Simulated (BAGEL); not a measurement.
**Cl2 (chlorine): HF/STO-3G (density fitting with qzvpp-jkfit)**

What is the energy change on altering one bond length of Cl2 (chlorine) at HF/STO-3G (density fitting with qzvpp-jkfit)? 

The results are computed with BAGEL 1.2.2.

4 further runs of the same task are left out: 1 that didn't finish, 3 set aside as unsound or not needed. Runs told in other sessions of the task aren't counted.

**What is known from experiment.**

Molecular chlorine, $\mathrm{Cl_2}$: measured properties

Chlorine is a diatomic gas under ordinary conditions. The values below are compiled ones from reference works and describe the gaseous molecule.

Spectroscopy gives an equilibrium bond length of $0.1989\ \mathrm{nm}$ [7]. Another compilation has $1.99\ \text{Å}$ [2], and an old value from band spectra is $1.98\ \text{Å}$ [8]. The harmonic constant of the stretching vibration is listed as $559.7\ \mathrm{cm^{-1}}$ [2]. An older spectroscopic value of $564.9\ \mathrm{cm^{-1}}$ [7] is doubtful, since it lies above the usual harmonic constant of about $560\ \mathrm{cm^{-1}}$, and the observed fundamental is lower still.

The spectroscopic dissociation energy $D_0$ is $2.481\ \mathrm{eV}$ [7]. The bond dissociation energy at $298\ \mathrm{K}$, from thermochemical data, is $58.2\ \mathrm{kcal/mol}$ [5], or about $2.5\ \mathrm{eV}$; the same figure is also tabulated simply as the bond energy [6]. The value at $298\ \mathrm{K}$ is expected to exceed $D_0$ by about $0.04\ \mathrm{eV}$, because it includes the thermal enthalpy of the atoms and the molecule. A static calculation without spin-orbit coupling should give a well deeper than $D_0$ by roughly $0.1\ \mathrm{eV}$, about one third of it from zero-point energy and the rest from the spin-orbit lowering of the two free atoms.

The first ionization energy is given as $11.48 \pm 0.01\ \mathrm{eV}$ [1] and as $11.50\ \mathrm{eV}$ [2]. For the electron affinity there are two older values, $2.44\ \mathrm{eV}$ [13] and $2.5\ \mathrm{eV}$ [12]. Both are close to the accepted adiabatic affinity of about $2.4\ \mathrm{eV}$; the vertical affinity is much smaller, as the bond lengthens considerably in the anion.

The mean polarizability volume is $4.50\ \text{Å}^3$ from molar refraction [11]. Other compiled values are $4.6 \times 10^{-30}\ \mathrm{m^3}$ [10] and an older $46.1 \times 10^{-25}\ \mathrm{cm^3}$ [9], which agree with each other at about $4.6\ \text{Å}^3$.

The molar heat capacity of the gas at constant pressure is $34.13\ \mathrm{J\,K^{-1}\,mol^{-1}}$ at $288.15\ \mathrm{K}$ and $1\ \mathrm{atm}$ [4]. At constant volume it is $6.01\ \mathrm{cal\,K^{-1}\,mol^{-1}}$ at room temperature [3], slightly below the usual value of roughly $6.1$ in the same unit.

Sources

[1] a printed reference work, on ionization potentials of molecular species
[2] a printed reference work, on atomic polarizabilities and spectroscopic constants of diatomic molecules
[3] a printed reference work, on kinetic theory and specific heats of gases
[4] a printed reference work, on heat capacities of gases and energy equipartition
[5] a printed reference work, on bond dissociation energies of gaseous molecules
[6] a printed reference work, on lone pairs, electronegativity and diatomic bond energies
[7] a printed reference work, on molecular spectroscopy data for small molecules
[8] a printed reference work, on interatomic potentials and constants of diatomic molecules
[9] a printed reference work, on high-pressure gas chromatography with supercritical mobile phases
[10] a printed reference work, on induced dipole interactions and molecular polarizabilities
[11] a printed reference work, on dipole moments and polarizabilities of small molecules
[12] a printed reference work, on ionization and excitation processes in gas plasmas
[13] a printed reference work, on molecular dipole moments, polarizabilities and electron affinities

This is context; the session makes no direct comparison.

## (1) The molecule

Cl2: 2 atoms, total charge 0, spin state singlet. As SMILES, `ClCl`. Geometry: relaxed at GFN2-xTB.

Bond lengths: Cl1–Cl2 2.016 Å.

## (2) The energy at HF/STO-3G (density fitting with qzvpp-jkfit)

File job.json:

```json
{ "bagel": [

{
  "title": "molecule",
  "basis": "sto-3g",
  "df_basis": "qzvpp-jkfit",
  "angstrom": "true",
  "geometry": [
    { "atom": "Cl", "xyz": [    0.859850,   -0.286310,    0.440860 ] },
    { "atom": "Cl", "xyz": [   -0.859850,    0.286310,   -0.440860 ] }
  ]
},
{ "title": "hf" },
{ "title": "print", "file": "orbitals.molden", "orbitals": "true" }

]}
```

The run is started by

```
$ BAGEL_NUM_THREADS=1 BAGEL job.json > job.out
```

Log:

```text
* using 1 threads per process

  ===============================================================
  ===============================================================

  *** Geometry ***

  { "atom" : "Cl", "xyz" : [      1.624881,     -0.541047,      0.833105 ] },
  { "atom" : "Cl", "xyz" : [     -1.624881,      0.541047,     -0.833105 ] },

  Number of auxiliary basis functions:      256

  Since a DF basis is specified, we compute 2- and 3-index integrals:
    o Being stored without compression. Storage requirement is 0.001 GB

  Number of basis functions:       18
  Number of electrons      :       34

    * METHOD: MOLECULE                             0.03

  *** RHF ***

  === Nuclear Repulsion ===
    75.8738341152

      * DIIS with orbital gradients will be used.

  === RHF iteration (sto-3g) ===
      0       -909.10687652          0.00662997           0.00
      1       -909.11394882          0.00117634           0.00
      2       -909.11423971          0.00005316           0.00
      3       -909.11424026          0.00000029           0.00
      4       -909.11424026          0.00000001           0.00
    * SCF iteration converged.

    * Permanent dipole moment:
           (    0.000000,    -0.000000,     0.000000) a.u.

    * METHOD: HF                                   0.04

    * METHOD: PRINT                                0.00

  ===============================================================
```

Run time: 0.32 s. Hardware: 1 thread of Arm Neoverse V2, shared host; peak memory 0.14 GiB.

## (3) The distorted shape

File hf.json:

```json
{ "bagel": [

{
  "title": "molecule",
  "basis": "sto-3g",
  "df_basis": "qzvpp-jkfit",
  "angstrom": true,
  "geometry": [
    { "atom": "Cl", "xyz": [    1.117844,   -0.372216,    0.573138 ] },
    { "atom": "Cl", "xyz": [   -0.859850,    0.286310,   -0.440860 ] }
  ]
},
{
  "title": "hf"
},
{
  "title": "print",
  "file": "orbitals.molden",
  "orbitals": true
}

]}
```

The run is started by

```
$ BAGEL_NUM_THREADS=1 BAGEL hf.json > hf.out
```

Log:

```text
* using 1 threads per process

  ===============================================================
  ===============================================================

  *** Geometry ***

  { "atom" : "Cl", "xyz" : [      2.112419,     -0.703386,      1.083074 ] },
  { "atom" : "Cl", "xyz" : [     -1.624881,      0.541047,     -0.833105 ] },

  Number of auxiliary basis functions:      256

  Since a DF basis is specified, we compute 2- and 3-index integrals:
    o Being stored without compression. Storage requirement is 0.001 GB

  Number of basis functions:       18
  Number of electrons      :       34

    * METHOD: MOLECULE                             0.03

  *** RHF ***

  === Nuclear Repulsion ===
    65.9759458270

      * DIIS with orbital gradients will be used.

  === RHF iteration (sto-3g) ===
      0       -909.08772132          0.00384960           0.00
      1       -909.08944047          0.00062283           0.01
      2       -909.08950660          0.00003799           0.00
      3       -909.08950685          0.00000011           0.00
      4       -909.08950685          0.00000000           0.00
    * SCF iteration converged.

    * Permanent dipole moment:
           (    0.000000,    -0.000000,     0.000000) a.u.

    * METHOD: HF                                   0.04

    * METHOD: PRINT                                0.00

  ===============================================================
```

Wall time 0.33 s (1 thread of Arm Neoverse V2, shared host); peak memory 0.14 GiB.

## (4) Results

Level: HF/STO-3G (density fitting with qzvpp-jkfit).

| quantity | value |
| --- | --- |
| first shape: total energy | -909.11424 Eh |
| first shape: dipole moment | 0.00 D |
| first shape: HOMO energy | -11.12 eV |
| first shape: LUMO energy | 3.31 eV |
| first shape: HOMO–LUMO gap | 14.43 eV |
| distorted shape: total energy | -909.08951 Eh |
| distorted shape: dipole moment | 0.00 D |
| distorted shape: HOMO energy | -11.53 eV |
| distorted shape: LUMO energy | 0.51 eV |
| distorted shape: HOMO–LUMO gap | 12.04 eV |
| energy change with the Cl1–Cl2 bond stretched from 2.016 to 2.318 Å | 0.673 eV |

With the Cl1–Cl2 bond stretched from 2.016 to 2.318 Å the energy rises by 0.67 eV (64.9 kJ/mol). The first shape isn't relaxed at this level, so the change isn't measured from a minimum. The minimal basis adds a large error of its own.
